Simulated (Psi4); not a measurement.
**HS (SMILES [SH]): UM06-2X/6-311+G(d,p) (density fitting with cc-pvqz-jkfit, sweep point 5)**

Aim: the vertical electron affinity of HS at UM06-2X/6-311+G** (density fitting with cc-pvqz-jkfit, sweep point 5), from 2 runs. 

The results are computed with Psi4 1.11.

2 further runs of the same task are left out: 2 set aside as unsound or not needed.

**What is known from experiment.**

HS is a diatomic radical with a single S–H σ bond and an unpaired electron in a π orbital that is essentially a sulfur 3p lone-pair orbital. All values here are taken from reference works.

The ground-state bond length is 1.341 Å [9], in line with the usual equilibrium distance. The harmonic frequency of the same state is 2697.0 cm⁻¹ [9]; this is an older value, and later measurements run from about the same figure to some 15 cm⁻¹ above it. The bond dissociation energy D₀ is given as 3.53 eV [8], which is low against the usual value of about 3.6 eV. As a D₀, it is smaller than the well depth of a calculated potential curve by the zero-point energy, about 0.17 eV.

The bond is only weakly polar, with a dipole moment of 0.758 D [7].

Removing an electron from the π shell takes 10.4219 ± 0.0004 eV [4]. Adding one fills that shell and gives closed-shell HS⁻; the electron affinity is listed as 2.319 ± 0.01 eV [5] and as 2.314 eV [6], a difference that lies within the uncertainty of the first.

For the gas-phase enthalpy of formation, the values are 143.0 ± 0.8 kJ/mol at 298 K [3], 138.5 ± 8 kJ/mol at 298 K [2] and 145 ± 20 kJ/mol [1]. They span 6.5 kJ/mol and agree within their uncertainties, the first being much the most tightly bounded.

Sources

[1] a printed reference work, on thermochemical and electrochemical data tables
[2] a printed reference work, on heats of formation of free radicals
[3] a printed reference work, on enthalpies of formation of free radicals
[4] a printed reference work, on ionisation energies of gas-phase atoms and small molecules
[5] a printed reference work, on electron affinities from negative-ion charge transfer reactions
[6] a printed reference work, on electron affinities and ionization of atoms and molecules
[7] a printed reference work, on electric dipole moments of small molecules
[8] a printed reference work, on spectroscopic constants of diatomic molecules
[9] a printed reference work, on ab initio calculations of small molecule properties

The runs below aren't set against these values.

## 1. The molecule

HS has 2 atoms, charge 0, and is taken as a doublet. SMILES: `[SH]`. Geometry: relaxed at GFN2-xTB.

Bond lengths: S1–H2 1.330 Å.

## 2. The energy at UM06-2X/6-311+G(d,p) (density fitting with cc-pvqz-jkfit, sweep point 5)

job.in reads:

```
memory 1.6 GB

molecule m {
  0 2
  S      0.568010    -0.185670     0.292090
  H     -0.568010     0.185670    -0.292090
  units angstrom
  symmetry c1
}

set basis 6-311+G**
set reference uks
set puream true
set scf_type df
set dft_radial_points 99
set dft_spherical_points 590
set df_basis_scf cc-pvqz-jkfit
set maxiter 150

e_tot, wfn = energy("m06-2x", return_wfn=True)
```

The run is started by

```console
$ psi4 -n 1 job.in job.out
```

job.out, cut to the lines that bear on the results:

```text
[...]
  Running in c1 symmetry.
[...]
  Nuclear repulsion =    6.364600578970911
[...]
  Multiplicity = 2
[...]
  Nalpha       = 9
  Nbeta        = 8
[...]
    Number of basis functions: 36
[...]
   @DF-UKS iter   1:  -398.70924809023956   -2.93000e-01   8.88013e-03 DIIS/ADIIS
[...]
   @DF-UKS iter   8:  -398.72990184693396   -4.98909e-09   2.55108e-07 DIIS
[...]
   @S^2 Observed:                7.529735176E-01
[...]
    Orbital Energies [Eh]
    ---------------------
    Alpha Occupied:
       1A    -89.927353     2A     -8.288768     3A     -6.220850
       4A     -6.208143     5A     -6.202602     6A     -0.827615
       7A     -0.475672     8A     -0.376467     9A     -0.335599
    Alpha Virtual:
      10A      0.031558    11A      0.053598    12A      0.057107
      13A      0.060479    14A      0.086470    15A      0.324041
      16A      0.351088    17A      0.357948    18A      0.399053
      19A      0.586815    20A      0.706489    21A      0.736569
      22A      0.791143    23A      0.792373    24A      0.994742
      25A      1.470663    26A      1.485120    27A      1.646966
[...]
  @DF-UKS Final Energy:  -398.72990184693396
   => Energetics <=
    Nuclear Repulsion Energy =              6.3646005789709115
    One-Electron Energy =                -563.0131448473313185
    Two-Electron Energy =                 170.2288337784941632
    DFT Exchange-Correlation Energy =     -12.3101913570677315
    Empirical Dispersion Energy =           0.0000000000000000
    VV10 Nonlocal Energy =                  0.0000000000000000
    Total Energy =                       -398.7299018469339558
[...]
 Multipole Moments:
 ------------------------------------------------------------------------------------
     Multipole            Electronic (a.u.)      Nuclear  (a.u.)        Total (a.u.)
 ------------------------------------------------------------------------------------
 L = 1.  Multiply by 2.5417464519 to convert [e a0] to [Debye]
 Dipole X            :         -0.0000000            0.0000000           -0.0000000
 Dipole Y            :          0.0000000           -0.0000000            0.0000000
 Dipole Z            :          0.7794862           -1.2079336           -0.4284474
 Magnitude           :                                                    0.4284474
[...]
```

It took 4.5 s on 1 thread of Intel Xeon Platinum 8488C (Sapphire Rapids), shared host; peak memory 0.46 GiB.

## 3. The singlet anion

job.dat reads:

```
memory 1600 MB

molecule molecule1 {
  -1 1
  S      0.568010    -0.185670     0.292090
  H     -0.568010     0.185670    -0.292090
  symmetry c1
}

set basis 6-311+G**
set puream true
set scf_type df
set dft_radial_points 99
set dft_spherical_points 590
set df_basis_scf cc-pvqz-jkfit

energy('m06-2x')
```

The run is started by

```console
$ psi4 job.dat job.out -n 1
```

job.out, cut to the lines that bear on the results:

```text
[...]
  Running in c1 symmetry.
[...]
  Nuclear repulsion =    6.364600578970911
[...]
  Multiplicity = 1
[...]
  Nalpha       = 9
  Nbeta        = 9
[...]
    Number of basis functions: 36
[...]
   @DF-RKS iter   1:  -398.68136108579716   -2.65113e-01   1.47626e-02 ADIIS/DIIS
[...]
   @DF-RKS iter   7:  -398.81514509598406   -2.07810e-08   9.16199e-07 DIIS
[...]
    Orbital Energies [Eh]
    ---------------------
    Doubly Occupied:
       1A    -89.601947     2A     -7.966883     3A     -5.888839
       4A     -5.884079     5A     -5.884079     6A     -0.507190
       7A     -0.182907     8A     -0.040508     9A     -0.040508
[...]
  @DF-RKS Final Energy:  -398.81514509598406
   => Energetics <=
    Nuclear Repulsion Energy =              6.3646005789709115
    One-Electron Energy =                -568.3213204340597713
    Two-Electron Energy =                 175.5733533703992464
    DFT Exchange-Correlation Energy =     -12.4317786112944493
    Empirical Dispersion Energy =           0.0000000000000000
    VV10 Nonlocal Energy =                  0.0000000000000000
    Total Energy =                       -398.8151450959841213
[...]
 Multipole Moments:
 ------------------------------------------------------------------------------------
     Multipole            Electronic (a.u.)      Nuclear  (a.u.)        Total (a.u.)
 ------------------------------------------------------------------------------------
 L = 1.  Multiply by 2.5417464519 to convert [e a0] to [Debye]
 Dipole X            :          0.0000000            0.0000000            0.0000000
 Dipole Y            :         -0.0000000           -0.0000000           -0.0000000
 Dipole Z            :          0.8639909           -1.2079336           -0.3439427
 Magnitude           :                                                    0.3439427
[...]
```

Run time: 3.6 s. Hardware: 1 thread of Intel Xeon Platinum 8488C (Sapphire Rapids), shared host; peak memory 0.46 GiB.

## 4. Results

Level: UM06-2X/6-311+G** (density fitting with cc-pvqz-jkfit, sweep point 5).

| quantity | value |
| --- | --- |
| doublet HS: total energy | -398.72990 Eh |
| doublet HS: dipole moment | 1.09 D |
| doublet HS: HOMO energy (highest over α and β) | -8.56 eV |
| doublet HS: LUMO energy (lowest over α and β) | -3.62 eV |
| doublet HS: ⟨S²⟩ | 0.753 |
| singlet anion: total energy | -398.81515 Eh |
| singlet anion: HOMO energy | -1.10 eV |
| singlet anion: LUMO energy | 5.40 eV |
| singlet anion: HOMO–LUMO gap (to an unbound level, set by the basis) | 6.50 eV |
| vertical electron affinity (to the singlet anion) | 2.320 eV |

At fixed nuclei the extra electron is bound by 2.32 eV (53 kcal/mol).
